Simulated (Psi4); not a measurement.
# PF3 (phosphorus trifluoride) at MN15/6-31G(d) (spherical functions, sweep point 8)

What is the vertical ionisation energy of PF3 (phosphorus trifluoride) at MN15/6-31G* (spherical functions, sweep point 8)? 

The results are computed with Psi4 1.11.

4 further runs of the same task are left out: 4 set aside as unsound or not needed.

**What is known from experiment.**

These values describe the free PF₃ molecule in the gas phase, a pyramidal symmetric top, and all come from reference works. The rotational constant for the axes perpendicular to the symmetry axis (A = B) is 7819.9 MHz, compiled from rotational spectroscopy [5]. Another compilation gives 0.260847 cm⁻¹ [4], which on conversion agrees to about 0.1 MHz.

All four fundamentals appear in two compilations each. The symmetric stretch ν₁ (A₁) is put at 893.2 cm⁻¹ [2] and 892 cm⁻¹ [3], and the symmetric bend ν₂ (A₁) at 486.5 cm⁻¹ [2] and 487 cm⁻¹ [3]. The degenerate stretch ν₃ (E) is put at 858.4 cm⁻¹ [2] and 860 cm⁻¹ [1], and the degenerate bend ν₄ (E) at 345.6 cm⁻¹ [2] and 344 cm⁻¹ [1]. Within each pair the difference is below 2 cm⁻¹. Because these are observed fundamentals, harmonic wavenumbers calculated for the static molecule should lie higher, by roughly 10 cm⁻¹ for the stretches.

The dipole moment is given as 1.03 D [9] and 1.0 D [7]. For the geometry, one work gives a P–F length of 157 pm and an F–P–F angle of 97.7° [6]. Another gives a length of 1.56 Å, from gas electron diffraction or microwave work [8].

The first ionisation energy is 12.30 eV [13]. This matches the vertical energy usually reported for PF₃; the adiabatic energy is lower. The electron affinity is given as −1 eV [13], the negative sign meaning that the anion lies above the neutral molecule and a free electron.

The enthalpy of formation is less settled. The standard value for the gas is given as −958.4 kJ/mol [10], whereas other compilations have about −919 kJ/mol. A value of −944.8 kJ/mol, derived from the reaction of CaF₂ with PCl₃ [12], is 13.6 kJ/mol less negative than the first. An older value for the ideal gas, formed from the elements at 0 K, is −224.0 ± 0.9 kcal/mol [11]. Any comparison must use the same reference form of phosphorus, since red phosphorus lies below white by roughly 18 kJ/mol per mole of atoms.

Three geometric values are doubtful. A P–F length of 1.54 Å [7] is an old value and is short against the usual 1.57 Å. The accompanying F–P–F angle of 104° [7] is also old and is clearly too wide, the usual angle being about 97.8°. An angle of 96.9°, from gas electron diffraction or microwave work [8], is much closer but still slightly low, and later gas-phase work favours the larger angle.

Sources

[1] a printed reference work, on vibrational frequencies and rotational constants of small molecules
[2] a printed reference work, on vibrational frequencies of pyramidal inorganic molecules and ions
[3] a printed reference work, on rotational constants, vibrational frequencies and rotation barriers of molecules
[4] a printed reference work, on rotational constants and geometries of four-atomic molecules
[5] a printed reference work, on rotational energy levels of symmetric rotor molecules
[6] a printed reference work, on bonding and geometry of period 3 fluorides
[7] a printed reference work, on dipole moments and bond data of small molecules
[8] a printed reference work, on shapes of AB3 molecules and bond angles
[9] a printed reference work, on dielectric and dipole properties of inorganic substances
[10] a printed reference work, on standard thermodynamic properties of inorganic substances
[11] a printed reference work, on enthalpies of formation of small gas molecules
[12] a printed reference work, on thermochemistry and electrode potentials of phosphorus compounds
[13] a printed reference work, on absolute electronegativity and hardness of atoms and ligands

The runs below aren't set against these values.

## Step 1: The molecule

PF3: 4 atoms, total charge 0, spin state singlet. As SMILES, `FP(F)F`. The coordinates come from a PBE0-D4/def2-TZVP relaxation.

Bond lengths: F1–P2 1.572 Å, P2–F3 1.572 Å, P2–F4 1.572 Å. Angles: F1–P2–F3 97.6°, F1–P2–F4 97.6°, F3–P2–F4 97.6°.

## Step 2: A single-point energy at MN15/6-31G(d) (spherical functions, sweep point 8)

The input, job.dat:

```
memory 1.6 GB

molecule mol {
  F      1.57678748    -1.25326637     1.65256550
  P     -0.56219352     0.59450784     0.74133956
  F     -2.00670017    -1.31619425    -1.01459396
  F      0.99210622     1.97514175    -1.37950007
  units au
  symmetry c1
}

set basis 6-31G*
set puream true
set scf_type pk
set dft_radial_points 250
set dft_spherical_points 1202

energy('mn15')
```

The run is started by

```console
$ psi4 -n 1 job.dat job.out
```

job.out:

```text
[...]
  Running in c1 symmetry.
[...]
  Nuclear repulsion =  190.762092295132391
[...]
  Multiplicity = 1
[...]
  Nalpha       = 21
  Nbeta        = 21
[...]
    Number of basis functions: 60
[...]
   @RKS iter   1:  -640.47522777413030   -2.48396e-01   8.70513e-03 ADIIS/DIIS
[...]
   @RKS iter   6:  -640.55977632868280   -5.36933e-08   8.29397e-07 DIIS
[...]
    Orbital Energies [Eh]
    ---------------------
    Doubly Occupied:
       1A    -76.286658     2A    -24.321296     3A    -24.321165
       4A    -24.321164     5A     -6.520888     6A     -4.887079
       7A     -4.887078     8A     -4.876369     9A     -1.304178
      10A     -1.246766    11A     -1.246750    12A     -0.705049
      13A     -0.601386    14A     -0.601382    15A     -0.572790
      16A     -0.528632    17A     -0.528628    18A     -0.489019
      19A     -0.489012    20A     -0.474031    21A     -0.349483
[...]
  @RKS Final Energy:  -640.55977632868280
   => Energetics <=
    Nuclear Repulsion Energy =            190.7620922951323905
    One-Electron Energy =               -1269.2929563588927522
    Two-Electron Energy =                 469.0920546525964596
    DFT Exchange-Correlation Energy =     -31.1209669175188282
    Empirical Dispersion Energy =           0.0000000000000000
    VV10 Nonlocal Energy =                  0.0000000000000000
    Total Energy =                       -640.5597763286826876
[...]
 Multipole Moments:
 ------------------------------------------------------------------------------------
     Multipole            Electronic (a.u.)      Nuclear  (a.u.)        Total (a.u.)
 ------------------------------------------------------------------------------------
 L = 1.  Multiply by 2.5417464519 to convert [e a0] to [Debye]
 Dipole X            :         -0.0323019           -0.1588038           -0.1911057
 Dipole Y            :          0.0343486            0.1679184            0.2022670
 Dipole Z            :          0.0428422            0.2094209            0.2522631
 Magnitude           :                                                    0.3755929
[...]
```

Wall time 23 s (1 thread of Intel Xeon 6975P-C (Granite Rapids), shared host); peak memory 1.2 GiB.

## Step 3: The doublet cation, same level

The input, input.in:

```
memory 1600 MB

molecule m {
  1 2
  F      1.57678748    -1.25326637     1.65256550
  P     -0.56219352     0.59450784     0.74133956
  F     -2.00670017    -1.31619425    -1.01459396
  F      0.99210622     1.97514175    -1.37950007
  units au
  symmetry c1
}

set {
  basis 6-31G*
  reference uks
  puream true
  scf_type pk
  dft_radial_points 250
  dft_spherical_points 1202
  maxiter 150
}

result, w = energy('mn15', return_wfn=True)
print_variables()
```

The run is started by

```console
$ psi4 -n 1 input.in input.out
```

input.out:

```text
[...]
  Running in c1 symmetry.
[...]
  Nuclear repulsion =  190.762092295132391
[...]
  Multiplicity = 2
[...]
  Nalpha       = 21
  Nbeta        = 20
[...]
    Number of basis functions: 60
[...]
   @UKS iter   1:  -639.99647854634884    2.30354e-01   9.13814e-03 DIIS/ADIIS
[...]
   @UKS iter   9:  -640.12447328656890   -3.33569e-09   1.94326e-07 DIIS
[...]
   @S^2 Observed:                7.518198414E-01
[...]
    Orbital Energies [Eh]
    ---------------------
    Alpha Occupied:
       1A    -76.683189     2A    -24.635900     3A    -24.635775
       4A    -24.635764     5A     -6.906538     6A     -5.271787
       7A     -5.271235     8A     -5.271234     9A     -1.608903
      10A     -1.549491    11A     -1.549471    12A     -1.016033
      13A     -0.901496    14A     -0.901490    15A     -0.880786
      16A     -0.823805    17A     -0.823799    18A     -0.782433
      19A     -0.782424    20A     -0.766005    21A     -0.708440
    Alpha Virtual:
      22A     -0.289927    23A     -0.289922    24A     -0.111556
      25A     -0.006362    26A      0.092080    27A      0.094139
[...]
  @UKS Final Energy:  -640.12447328656890
   => Energetics <=
    Nuclear Repulsion Energy =            190.7620922951323905
    One-Electron Energy =               -1255.8082492648686639
    Two-Electron Energy =                 455.7871062699215372
    DFT Exchange-Correlation Energy =     -30.8654225867540859
    Empirical Dispersion Energy =           0.0000000000000000
    VV10 Nonlocal Energy =                  0.0000000000000000
    Total Energy =                       -640.1244732865689002
[...]
 Multipole Moments:
 ------------------------------------------------------------------------------------
     Multipole            Electronic (a.u.)      Nuclear  (a.u.)        Total (a.u.)
 ------------------------------------------------------------------------------------
 L = 1.  Multiply by 2.5417464519 to convert [e a0] to [Debye]
 Dipole X            :         -0.5353042           -0.1588038           -0.6941080
 Dipole Y            :          0.5661010            0.1679184            0.7340194
 Dipole Z            :          0.7060237            0.2094209            0.9154446
 Magnitude           :                                                    1.3633082
[...]
```

It took 46 s on 1 thread of Intel Xeon 6975P-C (Granite Rapids), shared host; peak memory 1.2 GiB.

## Step 4: Results

Level: MN15/6-31G* (spherical functions, sweep point 8).

| quantity | value |
| --- | --- |
| singlet PF3: total energy | -640.55978 Eh |
| singlet PF3: dipole moment | 0.95 D |
| singlet PF3: HOMO energy | -9.51 eV |
| singlet PF3: LUMO energy | 1.09 eV |
| singlet PF3: HOMO–LUMO gap | 10.60 eV |
| doublet cation: total energy | -640.12447 Eh |
| doublet cation: HOMO energy (highest over α and β) | -19.28 eV |
| doublet cation: LUMO energy (lowest over α and β) | -13.91 eV |
| doublet cation: ⟨S²⟩ | 0.752 |
| vertical ionisation energy (to the doublet cation) | 11.845 eV |

What this shows: Removing an electron at fixed nuclei costs 11.85 eV (273 kcal/mol). −ε(HOMO) before ionisation, 9.51 eV, is 2.34 eV below this ionisation energy.
